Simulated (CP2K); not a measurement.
# GeH4 (germane): HF/STO-3G

What is the vertical singlet–triplet gap of GeH4 (germane) at HF/STO-3G? 

Program for the calculation: CP2K 2026.2.

5 further runs of the same task are left out: 5 that didn't finish.

**What is known from experiment.**

All the values below are taken from reference works and serve as general checks on a calculation rather than fine tests.

The Ge-H bond length of the tetrahedral molecule is given as 1.5251 Å, from infrared and Raman spectroscopy [2], and as 1.527 Å [1]. The two differ by about 0.002 Å, so either can serve as the reference for a computed geometry.

The fundamentals from vibrational spectroscopy are ν1 (a1) at 2106 cm⁻¹, ν2 (e) at 930.9 cm⁻¹, ν3 (t2) at 2113.6 cm⁻¹ and ν4 (t2) at 819.3 cm⁻¹ [3]. The antisymmetric stretch is also listed at 2114 cm⁻¹ [1]. In these older values the two stretches lie about 8 cm⁻¹ apart; later high-resolution work puts them closer still, within roughly 1 cm⁻¹, so their order is a poor test of a harmonic calculation. Against a static calculation, zero-point motion lengthens the bond by roughly 0.01 Å, and anharmonicity lowers the stretching fundamentals by roughly 80 cm⁻¹ from their harmonic values.

Soft X-ray absorption shows Ge 3p excitation lines at 124.7 and 129.7 eV [4]. These compare with energies of core-excited states, not with ground-state orbital energies.

The ⁷³Ge NMR shift is −283.7 ppm relative to Me4Ge [5], probably measured in the liquid or in solution rather than in the gas, so it is only a rough guide for the free molecule; a computed counterpart needs the shielding of both molecules at the same level of theory.

Two energies call for caution. The proton affinity, for formation of GeH5⁺, is 166.2 kcal/mol from work of 1980 [6]; it is tied to the scale of its time, and the later scale is higher. The first ionisation potential is listed as 11.33 eV [6], an old onset value well above the adiabatic threshold of about 10.5 eV from later photoionisation work, and it is not a sound reference for an adiabatic calculation.

Sources

[1] a printed reference work, on XH stretching frequencies of simple hydrides
[2] a printed reference work, on gas-phase molecular structures, bond lengths and angles
[3] a printed reference work, on vibrational frequencies of small polyatomic molecules
[4] a printed reference work, on synchrotron absorption and photoionization spectroscopy of molecules
[5] a printed reference work, on NMR chemical shifts of germanium, tin and lead
[6] a printed reference work, on gas-phase ion energetics and ionization potentials

The runs below aren't set against these values.

**1. The molecule**

GeH4: 5 atoms, total charge 0, spin state singlet. SMILES: `[GeH4]`. The shape is that of a PBE0-D4/def2-TZVP optimisation.

Bond lengths: Ge1–H2 1.534 Å, Ge1–H3 1.534 Å, Ge1–H4 1.534 Å, Ge1–H5 1.534 Å. Angles: H2–Ge1–H3 109.5°, H2–Ge1–H4 109.5°, H2–Ge1–H5 109.5°, H3–Ge1–H4 109.5°, H3–Ge1–H5 109.5°, H4–Ge1–H5 109.5°.

**2. The energy at HF/STO-3G**

The input, molecule.xyz:

```xyz
5

Ge     0.000100     0.000100     0.000000
H      1.148100    -0.756300     0.680600
H     -1.238800    -0.030000     0.904200
H     -0.329200    -0.669100    -1.340600
H      0.419800     1.455400    -0.244100
```

The input, qs.inp:

```
&GLOBAL
    PROJECT qs
    RUN_TYPE ENERGY
    PRINT_LEVEL MEDIUM
&END GLOBAL

&FORCE_EVAL
    METHOD Quickstep
    &DFT
        BASIS_SET_FILE_NAME ./sto_3g.basis
        POTENTIAL_FILE_NAME POTENTIAL
        &QS
            METHOD GAPW
            EPS_DEFAULT 1.0E-10
        &END QS
        &MGRID
            CUTOFF 280
            REL_CUTOFF 50
            NGRIDS 4
        &END MGRID
        &POISSON
            PERIODIC NONE
            POISSON_SOLVER MULTIPOLE
        &END POISSON
        &SCF
            SCF_GUESS ATOMIC
            EPS_SCF 1.0E-07
            MAX_SCF 100
            ADDED_MOS 3
            &DIAGONALIZATION
                ALGORITHM STANDARD
            &END DIAGONALIZATION
            &MIXING
                METHOD DIRECT_P_MIXING
                ALPHA 0.4
            &END MIXING
        &END SCF
        &XC
            &XC_FUNCTIONAL NONE
            &END XC_FUNCTIONAL
            &HF
                FRACTION 1
                &SCREENING
                    EPS_SCHWARZ 1.0E-10
                &END SCREENING
                &MEMORY
                    MAX_MEMORY 1050
                &END MEMORY
            &END HF
        &END XC
        &PRINT
            &MOMENTS
                PERIODIC F
                REFERENCE COM
                MAX_MOMENT 1
            &END MOMENTS
            &MO ON
                ENERGIES T
                OCCUPATION_NUMBERS T
                NDIGITS 6
                &EACH
                    QS_SCF 0
                &END EACH
                ADD_LAST NUMERIC
            &END MO
            &LOWDIN ON
            &END LOWDIN
            &HIRSHFELD OFF
            &END HIRSHFELD
        &END PRINT
    &END DFT
    &SUBSYS
        &CELL
            ABC 9.4 9.2 9.2
            PERIODIC NONE
        &END CELL
        &TOPOLOGY
            COORD_FILE_NAME molecule.xyz
            COORD_FILE_FORMAT XYZ
            &CENTER_COORDINATES
            &END CENTER_COORDINATES
        &END TOPOLOGY
        &KIND Ge
            BASIS_SET STO-3G
            POTENTIAL ALL
            LEBEDEV_GRID 194
            RADIAL_GRID 100
        &END KIND
        &KIND H
            BASIS_SET STO-3G
            POTENTIAL ALL
            LEBEDEV_GRID 194
            RADIAL_GRID 100
        &END KIND
    &END SUBSYS
&END FORCE_EVAL
```

Launch:

```sh
OMP_NUM_THREADS=1 cp2k.psmp -i qs.inp > qs.out 2>&1
```

Log:

```text
CP2K| version string:                                       CP2K version 2026.2
[...]
 GLOBAL| Method name                                                        CP2K
[...]
 GLOBAL| Run type                                                         ENERGY
[...]
 DFT| Spin restricted Kohn-Sham (RKS) calculation                            RKS
 DFT| Multiplicity                                                             1
[...]
 DFT| Charge                                                                   0
[...]
 QS| Method:                                                                GAPW
[...]
 QS| Density cutoff [a.u.]:                                                140.0
[...]
 QS| Relative density cutoff [a.u.]:                                        25.0
[...]
                             - Atoms:                                          5
[...]
                             - Spherical basis functions:                     22
[...]
 Number of electrons:                                                         36
[...]
     1 P_Mix/Diag. 0.40E+00    0.6     1.16256763     -2053.2756021966 -2.05E+03
[...]
    14 DIIS/Diag.  0.59E-08    0.2     3.3049E-09     -2054.0799396648 -3.18E-12
  *** SCF run converged in    14 steps ***
[...]
  Overlap energy of the core charge distribution:               0.00002117152383
  Self energy of the core charge distribution:               -540.57720468075763
  Core Hamiltonian energy:                                  -1674.19347294630074
  Hartree energy:                                             104.24121422785649
  Exchange-correlation energy:                                  0.00000000000000
  Hartree-Fock Exchange energy:                               -80.08405723187016
[...]
                     Mulliken Population Analysis
 #  Atom  Element  Kind  Atomic population                           Net charge
       1     Ge       1         31.498727                              0.501273
       2     H        2          1.125441                             -0.125441
       3     H        2          1.125372                             -0.125372
       4     H        2          1.125307                             -0.125307
       5     H        2          1.125153                             -0.125153
 # Total charge                             36.000000                 -0.000000
[...]
  Dipole moment [Debye]
    X=  0.3869775E-03 Y=  0.1840280E-02 Z= -0.9536962E-03  Total=      0.0021085
 ENERGY| Total FORCE_EVAL ( QS ) energy [hartree]          -2054.079939664815811
[...]
```

Run time: 4.2 s. Hardware: 1 thread of Arm Neoverse V1, shared host; peak memory 0.44 GiB.

**3. The triplet, same level**

The input, mol.inp:

```
&GLOBAL
  PROJECT mol
  RUN_TYPE ENERGY
  PRINT_LEVEL MEDIUM
&END GLOBAL

&FORCE_EVAL
  METHOD QS
  &DFT
    BASIS_SET_FILE_NAME ./sto_3g.basis
    POTENTIAL_FILE_NAME POTENTIAL
    MULTIPLICITY 3
    LSD T
    ! Quickstep
    &QS
      METHOD GAPW
      EPS_DEFAULT 1.0E-10
    &END QS
    ! plane-wave cutoff in Ry
    &MGRID
      CUTOFF 280
      REL_CUTOFF 50
      NGRIDS 4
    &END MGRID
    ! no periodic images
    &POISSON
      PERIODIC NONE
      POISSON_SOLVER MULTIPOLE
    &END POISSON
    ! self-consistent field
    &SCF
      SCF_GUESS ATOMIC
      EPS_SCF 1.0E-06
      MAX_SCF 40
      &OT
        MINIMIZER CG
        PRECONDITIONER FULL_SINGLE_INVERSE
        LINESEARCH 3PNT
      &END OT
      &OUTER_SCF
        EPS_SCF 1.0E-06
        MAX_SCF 10
      &END OUTER_SCF
    &END SCF
    ! exchange and correlation
    &XC
      &XC_FUNCTIONAL NONE
      &END XC_FUNCTIONAL
      &HF
        FRACTION 1
        &SCREENING
          EPS_SCHWARZ 1.0E-10
        &END SCREENING
        &MEMORY
          MAX_MEMORY 1050
        &END MEMORY
      &END HF
    &END XC
    ! extra output
    &PRINT
      &MOMENTS
        PERIODIC F
        REFERENCE COM
        MAX_MOMENT 1
      &END MOMENTS
      &MO_CUBES
        NLUMO 3
        NHOMO -1
        WRITE_CUBE F
      &END MO_CUBES
      &LOWDIN ON
      &END LOWDIN
      &HIRSHFELD OFF
      &END HIRSHFELD
    &END PRINT
  &END DFT
  ! atoms, cell and kinds
  &SUBSYS
    &CELL
      ABC 9.4 9.2 9.2
      PERIODIC NONE
    &END CELL
    &COORD
      Ge     4.745450     4.250550     4.818200
      H      5.893450     3.494150     5.498800
      H      3.506550     4.220450     5.722400
      H      4.416150     3.581350     3.477600
      H      5.165150     5.705850     4.574100
    &END COORD
    &KIND Ge
      BASIS_SET STO-3G
      POTENTIAL ALL
      LEBEDEV_GRID 194
      RADIAL_GRID 100
    &END KIND
    &KIND H
      BASIS_SET STO-3G
      POTENTIAL ALL
      LEBEDEV_GRID 194
      RADIAL_GRID 100
    &END KIND
  &END SUBSYS
&END FORCE_EVAL
```

Launch:

```sh
OMP_NUM_THREADS=1 cp2k.psmp mol.inp > mol.out
```

Log:

```text
CP2K| version string:                                       CP2K version 2026.2
[...]
 GLOBAL| Method name                                                        CP2K
[...]
 GLOBAL| Run type                                                         ENERGY
[...]
 DFT| Spin unrestricted (spin-polarized) Kohn-Sham calculation               UKS
 DFT| Multiplicity                                                             3
[...]
 DFT| Charge                                                                   0
[...]
 QS| Method:                                                                GAPW
[...]
 QS| Density cutoff [a.u.]:                                                140.0
[...]
 QS| Relative density cutoff [a.u.]:                                        25.0
[...]
                             - Atoms:                                          5
[...]
                             - Spherical basis functions:                     22
[...]
 Number of electrons:                                                         19
[...]
     1 OT CG       0.64E-01    0.7     1.66317722     -1963.6905446752 -1.96E+03
[...]
    33 OT CG       0.73E-03    0.3     0.00000062     -2053.6365505674 -1.14E-11
  *** SCF run converged in    33 steps ***
[...]
  Overlap energy of the core charge distribution:               0.00002117152383
  Self energy of the core charge distribution:               -540.57720468075763
  Core Hamiltonian energy:                                  -1673.62839071396138
  Hartree energy:                                             104.12746675252602
  Exchange-correlation energy:                                  0.00000000000000
  Hartree-Fock Exchange energy:                               -80.18340716211850
[...]
                     Mulliken Population Analysis
 #  Atom  Element  Kind  Atomic population (alpha,beta) Net charge  Spin moment
       1     Ge       1        16.368788    15.275041     0.356171     1.093747
       2     H        2         0.543840     0.566973    -0.110813    -0.023133
       3     H        2         0.543718     0.566968    -0.110686    -0.023250
       4     H        2         0.999934     0.024148    -0.024082     0.975786
       5     H        2         0.543720     0.566870    -0.110590    -0.023150
 # Total charge and spin       19.000000    17.000000     0.000000     2.000000
[...]
  Dipole moment [Debye]
    X= -0.8890966E-01 Y= -0.1780633E+00 Z= -0.3589971E+00  Total=      0.4104758
[...]
 HOMO - LUMO gap [eV] :   12.339788
 ENERGY| Total FORCE_EVAL ( QS ) energy [hartree]          -2053.636550567441191
[...]
```

It took 4.7 min on 1 thread of Arm Neoverse V1, shared host; peak memory 0.46 GiB.

**4. Outcome**

Level: HF/STO-3G.

| quantity | value |
| --- | --- |
| singlet: total energy | -2054.07994 Eh |
| singlet: dipole moment | 0.00 D |
| singlet: HOMO energy | -11.24 eV |
| singlet: LUMO energy | 13.93 eV |
| singlet: HOMO–LUMO gap | 25.17 eV |
| triplet: total energy | -2053.63655 Eh |
| triplet: dipole moment | 0.41 D |
| triplet: HOMO energy (highest over α and β) | 0.94 eV |
| triplet: LUMO energy (lowest over α and β) | 1.61 eV |
| triplet: ⟨S²⟩ | 2.005 |
| vertical energy of the triplet above the singlet | 12.065 eV |

In words: At this shape the triplet lies 12.07 eV (278 kcal/mol) above the singlet. In a minimal basis such a difference can be off by several eV, whatever the method.
